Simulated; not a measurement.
# LaP (Fm-3m): seeking the equilibrium cell

Computed with an electronic-structure code (DFT PBEsol, scalar-relativistic, plane waves, PAW, unless a step's input says otherwise).

## 1. Starting point

The structure is cubic, space group Fm-3m (No. 225). The conventional cell has a = 6.025 Å, b = 6.025 Å, c = 6.025 Å, α = 90.00°, β = 90.00°, γ = 90.00°. Around La (site symmetry m-3m) lie 6 P at 3.01 Å. P (site symmetry m-3m) is surrounded by 6 La at 3.01 Å.

Coordinates:

```
CELL_PARAMETERS angstrom
0.00000 3.01250 3.01250
3.01250 0.00000 3.01250
3.01250 3.01250 0.00000
ATOMIC_POSITIONS crystal
La 0.00000 0.00000 0.00000
P 0.50000 0.50000 0.50000
```

## 2. First run, at the start cell

File input.yaml:

```yaml
crystal:
  lattice:
    - [0.0, 3.0125, 3.0125]
    - [3.0125, 0.0, 3.0125]
    - [3.0125, 3.0125, 0.0]
  atoms:
    - { symbol: La, position: [0.0, 0.0, 0.0] }
    - { symbol: P, position: [0.5, 0.5, 0.5] }
basis:
  ecutwfc: 420
  ecutrho_ratio: 4
kpoints:
  mp_grid: { grid: [10, 10, 10] }
hamiltonian:
  xc: pbesol
scf:
  occupations: { method: gaussian, width: 0.05 }
output:
  forces: true
  stress: true
  eigenvalues: true
```

Run with:

```bash
dft run input.yaml --threads 1 --pin off --max-ram 2560MiB --backend cpu --events-out ev --progress --plain --runs-dir out
```

**Question.** How long does this run take on 1 thread of Arm Neoverse V1, shared host, and how much memory does it need?

About 3 s, with a peak of 0.33 GiB.
